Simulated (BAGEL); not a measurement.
# C2H2O2 (glyoxal): HF/3-21G (density fitting with cc-pvqz-jkfit)

What is the energy change on altering one bond length of C2H2O2 (glyoxal) at HF/3-21G (density fitting with cc-pvqz-jkfit)? 

The calculation is run with BAGEL 1.2.2.

3 further runs of the same task are left out: 3 set aside as unsound or not needed.

**What is known from experiment.**

The structural and thermochemical values given here for gaseous glyoxal are compiled in reference works.

Electron diffraction combined with ultraviolet spectroscopic data gives $r_g$ bond lengths of $1.526 \pm 0.003$ Å for C–C, $1.212 \pm 0.002$ Å for C=O and $1.132 \pm 0.008$ Å for C–H [1]. The accompanying angles are $121.2 \pm 0.2^\circ$ for C–C=O and $112.2 \pm 1.7^\circ$ for H–C–C [1].

Ultraviolet spectroscopy gives a C–H length $r_0$ of $1.109 \pm 0.008$ Å in the ground state $X\,^1A_g$ and $1.115 \pm 0.01$ Å in the excited state $A\,^1A_u$ [1]. The two states thus agree within their uncertainties. The ground-state $r_0$ is 0.023 Å shorter than $r_g$, and the different definitions probably account for much of this: $r_g$ is a thermal average of the internuclear distance, whereas $r_0$ is an effective length derived from ground-state rotational constants. Anharmonic stretching makes the C–H $r_g$ longer than the equilibrium distance by roughly 0.02 Å.

The standard enthalpy of formation of the gas from the elements is $-212$ kJ/mol [2]. A comparison with electronic energies requires thermal terms and the zero-point energy, which is roughly 90 kJ/mol for the molecule and is partly offset by that of the elements.

Sources

[1] a printed reference work, on structures of free polyatomic molecules
[2] a printed reference work, on standard thermodynamic properties of inorganic and organic substances

The runs below aren't set against these values.

## Step 1: Starting point

C2H2O2 has 6 atoms, charge 0, and is taken as a singlet. As SMILES, `O=CC=O`. Geometry: relaxed at PBE0-D4/def2-TZVP. This is one conformer, not always the lowest.

Bond lengths: O1–C2 1.197 Å, C2–C3 1.519 Å, C3–O4 1.197 Å, C2–H5 1.108 Å, C3–H6 1.108 Å. Angles: O1–C2–C3 121.5°, C2–C3–O4 121.5°, O1–C2–H5 123.7°, C3–C2–H5 114.8°, C2–C3–H6 114.8°, O4–C3–H6 123.7°.

## Step 2: A single-point energy at HF/3-21G (density fitting with cc-pvqz-jkfit)

File input.json:

```json
{ "bagel" : [

{
  "title" : "molecule",
  "basis" : "3-21g",
  "df_basis" : "cc-pvqz-jkfit",
  "angstrom" : true,
  "geometry" : [
    { "atom" : "O", "xyz" : [       1.138970,      -0.294510,      -1.255700 ] },
    { "atom" : "C", "xyz" : [       0.523200,       0.330160,      -0.440590 ] },
    { "atom" : "C", "xyz" : [      -0.523400,      -0.330110,       0.440390 ] },
    { "atom" : "O", "xyz" : [      -1.136970,       0.293940,       1.257630 ] },
    { "atom" : "H", "xyz" : [       0.661710,       1.415330,      -0.264310 ] },
    { "atom" : "H", "xyz" : [      -0.663500,      -1.414820,       0.262570 ] }
  ]
},

{ "title" : "hf", "charge" : 0 },

{ "title" : "print", "file" : "orbitals.molden", "orbitals" : true }

]}
```

Launch:

```sh
BAGEL_NUM_THREADS=1 BAGEL input.json > input.out
```

The program printed:

```text
* using 1 threads per process

  ===============================================================
  ===============================================================

  *** Geometry ***

  { "atom" : "O", "xyz" : [      2.152341,     -0.556543,     -2.372929 ] },
  { "atom" : "C", "xyz" : [      0.988705,      0.623912,     -0.832594 ] },
  { "atom" : "C", "xyz" : [     -0.989083,     -0.623817,      0.832216 ] },
  { "atom" : "O", "xyz" : [     -2.148562,      0.555466,      2.376576 ] },
  { "atom" : "H", "xyz" : [      1.250451,      2.674586,     -0.499474 ] },
  { "atom" : "H", "xyz" : [     -1.253833,     -2.673622,      0.496185 ] },

  Number of auxiliary basis functions:      526

  Since a DF basis is specified, we compute 2- and 3-index integrals:
    o Being stored without compression. Storage requirement is 0.007 GB

  Number of basis functions:       40
  Number of electrons      :       30

    * METHOD: MOLECULE                             0.20

  *** RHF ***

  === Nuclear Repulsion ===
   102.3579297685

      * DIIS with orbital gradients will be used.

  === RHF iteration (3-21g) ===
      0       -225.09134240          0.04127640           0.02
      1       -225.16911194          0.03646522           0.02
      2       -225.30245078          0.00289074           0.02
      3       -225.30524837          0.00094004           0.02
      4       -225.30563686          0.00030738           0.02
      5       -225.30567367          0.00006627           0.02
      6       -225.30567455          0.00001533           0.02
      7       -225.30567461          0.00000305           0.02
      8       -225.30567461          0.00000071           0.02
      9       -225.30567461          0.00000028           0.02
     10       -225.30567461          0.00000003           0.02
     11       -225.30567461          0.00000002           0.02
     12       -225.30567461          0.00000001           0.02
    * SCF iteration converged.

    * Permanent dipole moment:
           (    0.001752,    -0.000490,     0.001692) a.u.

    * METHOD: HF                                   0.32

    * METHOD: PRINT                                0.00

  ===============================================================
```

It took 0.64 s on 1 thread of Arm Neoverse V1, shared host.

## Step 3: The distorted shape at the same level

File job.json:

```json
{ "bagel" : [

{
  "title" : "molecule",
  "basis" : "3-21g",
  "df_basis" : "cc-pvqz-jkfit",
  "angstrom" : true,
  "geometry" : [
    { "atom" : "O", "xyz" : [    0.972757,   -1.596726,   -1.467238 ] },
    { "atom" : "C", "xyz" : [    0.356987,   -0.972056,   -0.652128 ] },
    { "atom" : "C", "xyz" : [   -0.689613,   -1.632326,    0.228852 ] },
    { "atom" : "O", "xyz" : [   -1.303183,   -1.008276,    1.046092 ] },
    { "atom" : "H", "xyz" : [    0.661710,    1.415330,   -0.264310 ] },
    { "atom" : "H", "xyz" : [   -0.829713,   -2.717036,    0.051032 ] }
  ]
},
{
  "title" : "hf",
  "charge" : 0
},
{
  "title" : "print",
  "file" : "orbitals.molden",
  "orbitals" : true
}

]}
```

Launch:

```sh
BAGEL_NUM_THREADS=1 BAGEL job.json > job.out
```

The program printed:

```text
* using 1 threads per process

  ===============================================================
  ===============================================================

  *** Geometry ***

  { "atom" : "O", "xyz" : [      1.838244,     -3.017375,     -2.772678 ] },
  { "atom" : "C", "xyz" : [      0.674608,     -1.836920,     -1.232343 ] },
  { "atom" : "C", "xyz" : [     -1.303180,     -3.084649,      0.432468 ] },
  { "atom" : "O", "xyz" : [     -2.462659,     -1.905365,      1.976827 ] },
  { "atom" : "H", "xyz" : [      1.250451,      2.674586,     -0.499474 ] },
  { "atom" : "H", "xyz" : [     -1.567930,     -5.134454,      0.096437 ] },

  Number of auxiliary basis functions:      526

  Since a DF basis is specified, we compute 2- and 3-index integrals:
    o Being stored without compression. Storage requirement is 0.007 GB

  Number of basis functions:       40
  Number of electrons      :       30

    * METHOD: MOLECULE                             0.20

  *** RHF ***

  === Nuclear Repulsion ===
    99.1087147598

      * DIIS with orbital gradients will be used.

  === RHF iteration (3-21g) ===
      0       -224.85345881          0.04410150           0.02
      1       -224.88709242          0.04527516           0.02
      2       -225.09310978          0.00304703           0.02
      3       -225.09638652          0.00115476           0.02
      4       -225.09693371          0.00069088           0.02
      5       -225.09706246          0.00023631           0.02
      6       -225.09708183          0.00009263           0.02
      7       -225.09708348          0.00004334           0.02
      8       -225.09708382          0.00002362           0.02
      9       -225.09708394          0.00000969           0.02
     10       -225.09708398          0.00000509           0.02
     11       -225.09708398          0.00000331           0.02
     12       -225.09708399          0.00000136           0.02
     13       -225.09708399          0.00000073           0.02
     14       -225.09708399          0.00000048           0.02
     15       -225.09708399          0.00000016           0.02
     16       -225.09708399          0.00000007           0.02
     17       -225.09708399          0.00000004           0.02
     18       -225.09708399          0.00000002           0.02
     19       -225.09708399          0.00000001           0.02
    * SCF iteration converged.

    * Permanent dipole moment:
           (    0.269718,     0.805532,    -0.037210) a.u.

    * METHOD: HF                                   0.49

    * METHOD: PRINT                                0.00

  ===============================================================
```

Wall time 0.82 s (1 thread of Arm Neoverse V1, shared host).

## Step 4: Summary of results

Level: HF/3-21G (density fitting with cc-pvqz-jkfit).

| quantity | value |
| --- | --- |
| first shape: total energy | -225.30567 Eh |
| first shape: dipole moment | 0.01 D |
| first shape: HOMO energy | -11.49 eV |
| first shape: LUMO energy | 1.59 eV |
| first shape: HOMO–LUMO gap | 13.07 eV |
| distorted shape: total energy | -225.09708 Eh |
| distorted shape: dipole moment | 2.16 D |
| distorted shape: HOMO energy | -8.79 eV |
| distorted shape: LUMO energy | -0.14 eV |
| distorted shape: HOMO–LUMO gap | 8.65 eV |
| energy change with the C2–H5 bond stretched from 1.108 to 2.438 Å | 5.676 eV |

In words: One bond (distorted shape) is far stretched, which a spin-restricted single reference describes badly; a broken-symmetry solution may lie lower. With the C2–H5 bond stretched from 1.108 to 2.438 Å the energy rises by 5.68 eV (131 kcal/mol). The first shape isn't relaxed at this level, so the change isn't measured from a minimum. A restricted reference can't describe the breaking bond well at this length.
